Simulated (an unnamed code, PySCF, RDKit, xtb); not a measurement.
# CH2O: a search for the lowest isomer

Only the formula CH2O is given. Aim: find the structure of lowest free energy at 298.15 K, then its properties.

Plan: many cheap relaxations first (GFN2-xTB), then density-functional screening, relaxation at PBE-D3(BJ)/def2-SVP, vibrations and a final energy. The numbers are computed, not measured.

4 further runs of the same task are left out: 4 set aside as unsound or not needed.

### Step 1. Drawing up candidates

All bonding patterns within simple valence rules are listed by program: one Lewis structure each, at most two rings and one unusual centre or charged pair. O–O, O–halogen and N–halogen bonds and N–N–N chains are not drawn. That gives 3 candidates.

| label | SMILES | spin |
| --- | --- | --- |
| c116 | [CH]O | singlet |
| c627 | C=O | singlet |
| c690 | [CH]O | triplet |

Candidates are built by distance geometry, with a force field where one applies, in up to four conformers (letters a to d). 6 starts with atoms placed at random are added, to find patterns that the rules miss.

### Step 2. Search with GFN2-xTB

All 9 starts are relaxed the same way. One of them, c690a (enumerated, embedded by distance geometry and MMFF94), in full:

Input file start.xyz:

```xyz
4
c690a
C     -1.748931    -1.239404    -0.144768
O     -1.045100    -0.209481    -0.606741
H     -2.340696    -2.006781     0.288456
H     -1.430016     0.111322    -1.467308
```

On the command line:

```sh
$ xtb start.xyz --gfn 2 --opt --uhf 2
```

Standard output, cut to the lines that bear on the results:

```text
* xtb version 6.7.1
[...]
          :  # basis functions                  10          :
[...]
          :  # electrons                        12          :
[...]
          :  Hamiltonian                  GFN2-xTB          :
[...]
          :  net charge                          0          :
          :  unpaired electrons                  2          :
[...]
   *** convergence criteria satisfied after 9 iterations ***
[...]
   *** GEOMETRY OPTIMIZATION CONVERGED AFTER 16 ITERATIONS ***
[...]
   *** convergence criteria satisfied after 3 iterations ***
[...]
         ::                     SUMMARY                     ::
         :::::::::::::::::::::::::::::::::::::::::::::::::::::
         :: total energy              -7.023219977263 Eh    ::
         :: gradient norm              0.000684957178 Eh/a0 ::
         :: HOMO-LUMO gap             10.061277693985 eV    ::
         ::.................................................::
         :: SCC energy                -7.070826001011 Eh    ::
         :: -> isotropic ES            0.014762661620 Eh    ::
         :: -> anisotropic ES          0.002181015623 Eh    ::
         :: -> anisotropic XC          0.001661704232 Eh    ::
         :: -> dispersion             -0.000630439835 Eh    ::
         :: repulsion energy           0.047606023749 Eh    ::
         :: add. restraining           0.000000000000 Eh    ::
         :: total charge               0.000000000000 e     ::
         :::::::::::::::::::::::::::::::::::::::::::::::::::::
[...]
         7        1.0000           -0.2959525              -8.0533 (HOMO)
         8                          0.0737926               2.0080 (LUMO)
[...]
          | TOTAL ENERGY               -7.023219977263 Eh   |
          | GRADIENT NORM               0.000684957178 Eh/α |
          | HOMO-LUMO GAP              10.061277693985 eV   |
           -------------------------------------------------
[...]
```

### Step 3. The minima found

9 of the 9 relaxations converged; 5 ended on a minimum already found. 4 distinct structures remain:

| label | start | SMILES after | spin | energy (kcal/mol) |
| --- | --- | --- | --- | --- |
| c254 | random and drawn | C=O | singlet | 0.0 |
| c466 | random and drawn | [CH]O | singlet | 49.9 |
| c185 | random | [CH]O | singlet | 51.8 |
| c690a | drawn | [CH]O | triplet | 95.7 |

GFN2-xTB has no spin polarisation, so it can't rank spin states and is rough for open shells.

### Step 4. Screening with a density functional

A choice of the minima (the low ones first, few conformers of a pattern, up to a cap) and the lowest that fell apart get a single point at r2SCAN-D4/def2-SVP on the tight-binding geometry, and one at HF/STO-3G for comparison. The lowest singlets are also tried as triplets at the same geometry (label ending in t). The first, c254:

Input file input.yaml:

```yaml
crystal:
  periodic: [false, false, false]
  atoms:
    - {symbol: C, position_ang: [-0.596897, 0.417656, -0.144659]}
    - {symbol: O, position_ang: [-0.163582, 1.023429, -1.075426]}
    - {symbol: H, position_ang: [-1.440747, 0.782075, 0.465182]}
    - {symbol: H, position_ang: [-0.187563, -0.554240, 0.178902]}
basis:
  gaussian: {orbitals: def2-SVP}
hamiltonian: {xc: r2scan, dispersion: d4}
scf: {lower_state_search: off}
```

On the command line:

```sh
$ dft run input.yaml --threads 1 --pin off --max-ram 2610MiB --events-out events.jsonl --progress --plain --runs-dir runs
```

Standard output, cut to the lines that bear on the results:

```text
Warning: RAYON_NUM_THREADS=1 ignored (pool sized by the plan → 1); use --threads N
Functional definition: r2SCAN
  name "r2SCAN"
[...]
417 factors; their error is unknown
[...]
mean field -3111.54280460 eV, -114.3470889897 hartree, gradient 2.8e-6 eV, S^2 0.000000; 0 other end points of the search recorded, 0 dependent functions left out
reference -3111.54280989 eV, -114.3470891840 hartree; 8, 8 occupied and 30, 30 virtual orbitals, 417 factors
Total energy: -3111.54841100 eV, -114.3472950209 hartree
Checks for a lower state left out: stability, starts, cluster_reference, orbital_swaps, neighbouring_geometries, increment
```

It took 1.7 s on 1 thread of AMD EPYC (Zen 3), shared host.

Relative energies in kcal/mol, each column from its lowest structure that stays in one piece:

| label | SMILES | spin | GFN2-xTB | HF/STO-3G | r2SCAN-D4/def2-SVP |
| --- | --- | --- | --- | --- | --- |
| c254 | C=O | singlet | 0.0 | 0.0 | 0.0 |
| c185 | [CH]O | singlet | 51.8 | 48.3 | 55.3 |
| c466 | [CH]O | singlet | 49.9 | 57.5 | 62.5 |
| c690a | [CH]O | triplet | 95.7 | 48.7 | 70.3 |
| c254t | C=O | triplet | – | – | 74.5 |

### Step 5. Third filter: density-functional geometries

3 candidates are relaxed at PBE-D3(BJ)/def2-SVP (chosen among the lowest in one piece). The first, c254:

Input file calc.py:

```python
from pyscf import gto, dft
from pyscf.geomopt.geometric_solver import kernel as optimise

molecule = gto.Mole()
molecule.atom = [
    ('C', (-0.596897, 0.417656, -0.144659)),
    ('O', (-0.163582, 1.023429, -1.075426)),
    ('H', (-1.440747, 0.782075, 0.465182)),
    ('H', (-0.187563, -0.554240, 0.178902)),
]
molecule.max_memory = 1860
molecule.verbose = 3
molecule.charge = 0
molecule.basis = 'def2-svp'
molecule.spin = 0
molecule.build()

mf = dft.RKS(molecule)
mf.xc = 'pbe'
mf = mf.density_fit(auxbasis='def2-universal-jkfit')
mf.max_cycle = 100
mf.grids.level = 4
mf.disp = 'd3bj'
mf.conv_tol = 1e-10
converged, mol_eq = optimise(mf, maxsteps=100, convergence_set='GAU_TIGHT')
print('converged:', converged)
print(mol_eq.tostring())

mf.reset(mol_eq)
molecule = mol_eq
mf.kernel()
if not mf.converged:
    mf = mf.newton().run(mf.mo_coeff, mf.mo_occ)
e_tot = mf.e_tot
print(f'total energy: {e_tot:.8f} hartree')
```

On the command line:

```sh
$ OMP_NUM_THREADS=1 python calc.py
```

Standard output:

```text
#|     Arguments passed to driver run_optimizer():      |#
convergence_set           GAU_TIGHT
maxiter                   100
----------------------------------------------------------
Custom engine selected.
Bonds will be generated from interatomic distances less than 1.20 times sum of covalent radii
12 internal coordinates being used (instead of 12 Cartesians)
Internal coordinate system (atoms numbered from 1):
Distance 1-2
Distance 1-3
Distance 1-4
Angle 2-1-4
Angle 3-1-4
Out-of-Plane 1-2-3-4
Translation-X 1-4
Translation-Y 1-4
Translation-Z 1-4
Rotation-A 1-4
Rotation-B 1-4
Rotation-C 1-4
> ===== Optimization Info: ====
> Job type: Energy minimization
> Maximum number of optimization cycles: 100
> Initial / maximum trust radius (Angstrom): 0.100 / 0.300
> Convergence Criteria:
> Will converge when all 5 criteria are reached:
>  |Delta-E| < 1.00e-06
>  RMS-Grad  < 1.00e-05
>  Max-Grad  < 1.50e-05
>  RMS-Disp  < 4.00e-05
>  Max-Disp  < 6.00e-05
> === End Optimization Info ===

Geometry optimization cycle 1
Cartesian coordinates (Angstrom)
 Atom        New coordinates             dX        dY        dZ
   C  -0.596897   0.417656  -0.144659    0.000000 -0.000000  0.000000
   O  -0.163582   1.023429  -1.075426    0.000000  0.000000  0.000000
   H  -1.440747   0.782075   0.465182    0.000000  0.000000  0.000000
   H  -0.187563  -0.554240   0.178902    0.000000  0.000000  0.000000

WARN: Mole.unit (angstrom) is changed to Bohr

converged SCF energy = -114.283091980081
--------------- DFRKS_Scanner gradients ---------------
         x                y                z
0 C     0.0044930533     0.0062955681    -0.0096651456
1 O    -0.0116260342    -0.0162587988     0.0249772543
2 H     0.0140619666    -0.0062080780    -0.0100556846
3 H    -0.0069271782     0.0161676383    -0.0052563799
----------------------------------------------
cycle 1: E = -114.28309198  dE = -114.283  norm(grad) = 0.0430234
Step    0 : Gradient = 2.151e-02/3.199e-02 (rms/max) Energy = -114.2830919801
Hessian Eigenvalues: 4.50000e-02 5.00000e-02 5.00000e-02 ... 3.33417e-01 3.33436e-01 1.08907e+00

Geometry optimization cycle 2
Cartesian coordinates (Angstrom)
 Atom        New coordinates             dX        dY        dZ
   C  -0.595406   0.419219  -0.147415    0.001491  0.001563 -0.002756
   O  -0.157080   1.033558  -1.090182    0.006502  0.010129 -0.014756
   H  -1.461676   0.794629   0.477558   -0.020929  0.012554  0.012376
   H  -0.174703  -0.578331   0.184036    0.012860 -0.024091  0.005134
converged SCF energy = -114.284557802663
--------------- DFRKS_Scanner gradients ---------------
         x                y                z
0 C     0.0004439849     0.0001778247    -0.0005991670
1 O    -0.0004053568    -0.0002720836     0.0006360247
2 H     0.0001141962    -0.0000171601    -0.0001105840
3 H    -0.0001506283     0.0001072556     0.0000729895
----------------------------------------------
cycle 2: E = -114.284557803  dE = -0.00146582  norm(grad) = 0.00113829
Step    1 : Displace = 2.177e-02/2.782e-02 (rms/max) Trust = 1.000e-01 (=) Grad = 5.691e-04/8.018e-04 (rms/max) E (change) = -114.2845578027 (-1.466e-03) Quality = 0.989
Hessian Eigenvalues: 4.50000e-02 5.00000e-02 5.00000e-02 ... 3.32875e-01 3.33460e-01 1.07676e+00

Geometry optimization cycle 3
Cartesian coordinates (Angstrom)
 Atom        New coordinates             dX        dY        dZ
   C  -0.596017   0.419911  -0.147389   -0.000611  0.000692  0.000026
   O  -0.156048   1.032967  -1.090728    0.001032 -0.000591 -0.000546
   H  -1.462345   0.794142   0.478679   -0.000669 -0.000487  0.001121
   H  -0.174549  -0.577766   0.183467    0.000154  0.000565 -0.000569
converged SCF energy = -114.284557761926
--------------- DFRKS_Scanner gradients ---------------
         x                y                z
0 C    -0.0001773558     0.0004167915    -0.0001678807
1 O     0.0001665429    -0.0002389295     0.0000182081
2 H    -0.0000063769    -0.0002011252     0.0001738656
3 H     0.0000192865     0.0000190759    -0.0000247873
----------------------------------------------
cycle 3: E = -114.284557762  dE = 4.07367e-08  norm(grad) = 0.000624965
Step    2 : Displace = 1.134e-03/1.433e-03 (rms/max) Trust = 1.414e-01 (+) Grad = 3.125e-04/4.831e-04 (rms/max) E (change) = -114.2845577619 (+4.074e-08) Quality = -0.045
Hessian Eigenvalues: 4.50373e-02 4.99302e-02 5.00000e-02 ... 3.32810e-01 4.81313e-01 8.93426e-01

Geometry optimization cycle 4
Cartesian coordinates (Angstrom)
 Atom        New coordinates             dX        dY        dZ
   C  -0.595827   0.419523  -0.147255    0.000190 -0.000389  0.000134
   O  -0.156534   1.033351  -1.090513   -0.000486  0.000384  0.000214
   H  -1.462241   0.794608   0.478195    0.000105  0.000466 -0.000484
   H  -0.174373  -0.578198   0.183607    0.000177 -0.000432  0.000140
converged SCF energy = -114.284558435701
--------------- DFRKS_Scanner gradients ---------------
         x                y                z
0 C    -0.0000424064     0.0001057725    -0.0000563689
1 O     0.0000573371    -0.0000395909    -0.0000255243
2 H    -0.0000247430    -0.0000447821     0.0000675108
3 H     0.0000119674    -0.0000255898     0.0000137082
----------------------------------------------
cycle 4: E = -114.284558436  dE = -6.73774e-07  norm(grad) = 0.000172718
Step    3 : Displace = 5.774e-04/6.846e-04 (rms/max) Trust = 5.668e-04 (-) Grad = 8.636e-05/1.271e-04 (rms/max) E (change) = -114.2845584357 (-6.738e-07) Quality = 0.948
Hessian Eigenvalues: 4.50271e-02 4.99231e-02 5.00000e-02 ... 3.32915e-01 5.07594e-01 8.93158e-01

Geometry optimization cycle 5
Cartesian coordinates (Angstrom)
 Atom        New coordinates             dX        dY        dZ
   C  -0.595744   0.419455  -0.147124    0.000083 -0.000067  0.000132
   O  -0.156802   1.033539  -1.090373   -0.000268  0.000188  0.000141
   H  -1.462207   0.794734   0.478011    0.000034  0.000126 -0.000184
   H  -0.174315  -0.578265   0.183548    0.000057 -0.000067 -0.000059
converged SCF energy = -114.284558489137
--------------- DFRKS_Scanner gradients ---------------
         x                y                z
0 C     0.0000294303     0.0000210645    -0.0000059809
1 O    -0.0000123400    -0.0000133869     0.0000074992
2 H    -0.0000070424    -0.0000039960    -0.0000030714
3 H    -0.0000078741    -0.0000078734     0.0000008494
----------------------------------------------
cycle 5: E = -114.284558489  dE = -5.34358e-08  norm(grad) = 4.39666e-05
Step    4 : Displace = 2.172e-04/2.774e-04 (rms/max) Trust = 8.016e-04 (+) Grad = 2.198e-05/3.668e-05 (rms/max) E (change) = -114.2845584891 (-5.344e-08) Quality = 0.916
Hessian Eigenvalues: 4.73921e-02 5.00000e-02 5.00000e-02 ... 3.32940e-01 5.07025e-01 9.07306e-01

Geometry optimization cycle 6
Cartesian coordinates (Angstrom)
 Atom        New coordinates             dX        dY        dZ
   C  -0.595918   0.419370  -0.147233   -0.000174 -0.000085 -0.000109
   O  -0.156849   1.033710  -1.090269   -0.000047  0.000171  0.000103
   H  -1.462181   0.794780   0.478075    0.000026  0.000047  0.000063
   H  -0.174224  -0.578196   0.183524    0.000091  0.000069 -0.000024
converged SCF energy = -114.28455847473
--------------- DFRKS_Scanner gradients ---------------
         x                y                z
0 C    -0.0000331341    -0.0000472955    -0.0000404613
1 O     0.0000059991     0.0000134170     0.0000189943
2 H     0.0000162619     0.0000194471     0.0000050924
3 H     0.0000130677     0.0000102490     0.0000156548
----------------------------------------------
cycle 6: E = -114.284558475  dE = 1.44064e-08  norm(grad) = 8.20858e-05
Step    5 : Displace = 1.376e-04/2.325e-04 (rms/max) Trust = 1.134e-03 (+) Grad = 4.104e-05/7.051e-05 (rms/max) E (change) = -114.2845584747 (+1.441e-08) Quality = -1.687
Not rejecting step - energy change meets convergence criteria
Hessian Eigenvalues: 4.35830e-02 5.00000e-02 5.00000e-02 ... 3.32944e-01 5.19918e-01 8.90944e-01

Geometry optimization cycle 7
Cartesian coordinates (Angstrom)
 Atom        New coordinates             dX        dY        dZ
   C  -0.595858   0.419450  -0.147168    0.000060  0.000080  0.000065
   O  -0.156863   1.033701  -1.090300   -0.000013 -0.000009 -0.000031
   H  -1.462220   0.794739   0.478085   -0.000039 -0.000041  0.000011
   H  -0.174250  -0.578191   0.183485   -0.000026  0.000005 -0.000039
converged SCF energy = -114.284558489494
--------------- DFRKS_Scanner gradients ---------------
         x                y                z
0 C    -0.0000123288    -0.0000150352    -0.0000118096
1 O     0.0000048968     0.0000026972     0.0000030135
2 H     0.0000048275     0.0000061797     0.0000023732
3 H     0.0000047919     0.0000019713     0.0000057078
----------------------------------------------
cycle 7: E = -114.284558489  dE = -1.47636e-08  norm(grad) = 2.61613e-05
Step    6 : Displace = 7.030e-05/1.150e-04 (rms/max) Trust = 6.881e-05 (-) Grad = 1.308e-05/2.275e-05 (rms/max) E (change) = -114.2845584895 (-1.476e-08) Quality = 1.061
Hessian Eigenvalues: 4.28659e-02 5.00000e-02 5.00000e-02 ... 3.32915e-01 5.10938e-01 8.92349e-01

Geometry optimization cycle 8
Cartesian coordinates (Angstrom)
 Atom        New coordinates             dX        dY        dZ
   C  -0.595853   0.419536  -0.147125    0.000005  0.000086  0.000043
   O  -0.156949   1.033829  -1.090273   -0.000087  0.000128  0.000027
   H  -1.462264   0.794698   0.478134   -0.000044 -0.000042  0.000048
   H  -0.174240  -0.578142   0.183405    0.000010  0.000049 -0.000080
converged SCF energy = -114.284558491209
--------------- DFRKS_Scanner gradients ---------------
         x                y                z
0 C     0.0000009546    -0.0000016758     0.0000015271
1 O     0.0000011523    -0.0000026420    -0.0000016108
2 H     0.0000005536     0.0000007175    -0.0000013788
3 H    -0.0000004700    -0.0000005879     0.0000007417
----------------------------------------------
cycle 8: E = -114.284558491  dE = -1.71566e-09  norm(grad) = 4.55995e-06
Step    7 : Displace = 3.314e-05/5.662e-05 (rms/max) Trust = 9.731e-05 (+) Grad = 2.280e-06/3.302e-06 (rms/max) E (change) = -114.2845584912 (-1.716e-09) Quality = 0.717
Hessian Eigenvalues: 4.28659e-02 5.00000e-02 5.00000e-02 ... 3.32915e-01 5.10938e-01 8.92349e-01
Converged! =D

converged: True
C          -0.59585284        0.41953641       -0.14712501
O          -0.15694948        1.03382873       -1.09027279
H          -1.46226394        0.79469789        0.47813362
H          -0.17423975       -0.57814216        0.18340472
converged SCF energy = -114.284558491215
total energy: -114.28455849 hartree
```

Energy change by step (eV): 0.0000, -0.0399, -0.0399, -0.0399, -0.0399, -0.0399, -0.0399, -0.0399.

After the run. Bond lengths: C1–O2 1.208 Å, C1–H3 1.132 Å, C1–H4 1.132 Å. Angles: O2–C1–H3 122.7°, O2–C1–H4 122.7°, H3–C1–H4 114.6°.

### Step 6. Ranking at PBE-D3(BJ)/def2-SVP

| label | spin | r2SCAN-D4/def2-SVP (kcal/mol) | PBE-D3(BJ)/def2-SVP, relaxed (kcal/mol) |
| --- | --- | --- | --- |
| c254 | singlet | 0.0 | 0.0 |
| c185 | singlet | 55.3 | 55.6 |
| c466 | singlet | 62.5 | 60.8 |

c254: Bond lengths: C1–O2 1.208 Å, C1–H3 1.132 Å, C1–H4 1.132 Å. Angles: O2–C1–H3 122.7°, O2–C1–H4 122.7°, H3–C1–H4 114.6°.

c185: Bond lengths: C1–O2 1.317 Å, C1–H3 1.139 Å, O2–H4 0.984 Å. Angles: C1–O2–H4 107.6°, O2–C1–H3 101.5°.

c466: Bond lengths: C1–O2 1.308 Å, O2–H3 0.996 Å, C1–H4 1.145 Å. Angles: C1–O2–H3 116.4°, O2–C1–H4 107.1°.

### Step 7. Are they minima? Harmonic frequencies

The lowest few in one piece go on as finalists. Harmonic vibrations at PBE-D3(BJ)/def2-SVP test each finalist and give the zero-point energy and the thermal terms. The first, c254:

Input file input.yaml:

```yaml
crystal:
  periodic: [false, false, false]
  atoms:
    - {symbol: C, position_ang: [-0.595853, 0.419536, -0.147125]}
    - {symbol: O, position_ang: [-0.156949, 1.033829, -1.090273]}
    - {symbol: H, position_ang: [-1.462264, 0.794698, 0.478134]}
    - {symbol: H, position_ang: [-0.174240, -0.578142, 0.183405]}
basis:
  gaussian: {orbitals: def2-SVP}
magnetization: {spin_polarized: false}
hamiltonian: {xc: {name: PBE}, dispersion: d3bj}
scf: {lower_state_search: off}
phonons: {}
```

On the command line:

```sh
$ dft run input.yaml --threads 1 --pin off --max-ram 2610MiB --events-out events.jsonl --progress --plain --runs-dir runs
```

Standard output, cut to the lines that bear on the results:

```text
Warning: RAYON_NUM_THREADS=1 ignored (pool sized by the plan → 1); use --threads N
Functional definition: PBE
  name "PBE"
[...]
417 factors; their error is unknown
[...]
mean field -3109.81062366 eV, -114.2834325141 hartree, gradient 5.0e-6 eV, S^2 0.000000; 0 other end points of the search recorded, 0 dependent functions left out
[...]
reference -3109.81064073 eV, -114.2834331416 hartree; 8, 8 occupied and 30, 30 virtual orbitals, 417 factors
[...]
Atom 1 at    -0.156949     1.033829    -1.090273 Å, force     0.000003    -0.000189     0.000144 eV/Å
Atom 2 at    -1.462264     0.794698     0.478134 Å, force     0.000672    -0.000383    -0.000414 eV/Å
Atom 3 at    -0.174240    -0.578142     0.183405 Å, force    -0.000348     0.000837    -0.000283 eV/Å
Dipole moment:    -0.148223    -0.207454     0.318512 e Å
Vibrations: 1146.48 1223.26 1483.20 1813.97 2776.83 2820.45 cm⁻¹, zero-point energy 0.698291 eV
Checks for a lower state left out: stability, starts, cluster_reference, orbital_swaps, neighbouring_geometries, increment
```

Run time: 15 s. Hardware: 1 thread of AMD EPYC (Zen 3), shared host.

### Step 8. Zero-point energy and free-energy terms

At 298.15 K and 1 atm, ideal gas, rigid rotor and harmonic oscillator:

| label | SMILES | spin | point group | lowest mode (cm⁻¹) | zero-point (kcal/mol) | G − E (kcal/mol) |
| --- | --- | --- | --- | --- | --- | --- |
| c254 | C=O | singlet | C2v | 1146 | 16.1 | 2.9 |
| c185 | [CH]O | singlet | Cs | 1093 | 16.2 | 2.6 |
| c466 | [CH]O | singlet | Cs | 1012 | 15.4 | 1.8 |

### Step 9. Energies at the top level

Single points at CCSD(T)/def2-TZVPP on the refined geometries decide the order.

c254, CCSD(T)/def2-TZVPP:

Edit input.yaml of step 7 so:

```diff
@@ -8,6 +8,6 @@
 basis:
-  gaussian: {orbitals: def2-SVP}
-magnetization: {spin_polarized: false}
-hamiltonian: {xc: {name: PBE}, dispersion: d3bj}
-scf: {lower_state_search: off}
-phonons: {}
+  gaussian:
+    orbitals: def2-TZVPP
+correlation:
+  method: ccsd_t
+  frozen_orbitals: {C: 1, H: 0, O: 1}
```

On the command line:

```sh
$ dft run input.yaml --threads 1 --pin off --max-ram 2610MiB --events-out events.jsonl --progress --plain --runs-dir runs
```

Standard output, cut to the lines that bear on the results:

```text
Warning: RAYON_NUM_THREADS=1 ignored (pool sized by the plan → 1); use --threads N
Functional definition: HF
  name "HF"
[...]
549 factors; integrals over basis functions are off by at most 1.4e-3 eV
[...]
mean field -3099.77674443 eV, -113.9146942538 hartree, gradient 1.2e-6 eV, S^2 0.000000; 0 other end points of the search recorded, 0 dependent functions left out
2 core orbitals not correlated: weight in the atoms' cores, before any rotation towards them, 1.000 or more for the frozen orbitals, at most 0.000 for the correlated occupied ones
reference -3099.77674443 eV, -113.9146942538 hartree; 6, 6 occupied and 82, 82 virtual orbitals, 549 factors
second order -10.75038650 eV of doubles, -0.00000000 eV of singles
cycle   1  -10.63821340 eV  change    1.1e-1 eV  update   8.4e-2
[...]
cycle   9  -11.03207251 eV  change   -4.2e-6 eV  update   1.4e-5
perturbative correction -0.45307548 eV, -0.0166502168 hartree
Total energy: -3111.26189242 eV, -114.3367656574 hartree
```

Wall time 6.7 s (1 thread of AMD EPYC (Zen 3), shared host).

(Continued in part 2 of 2.)
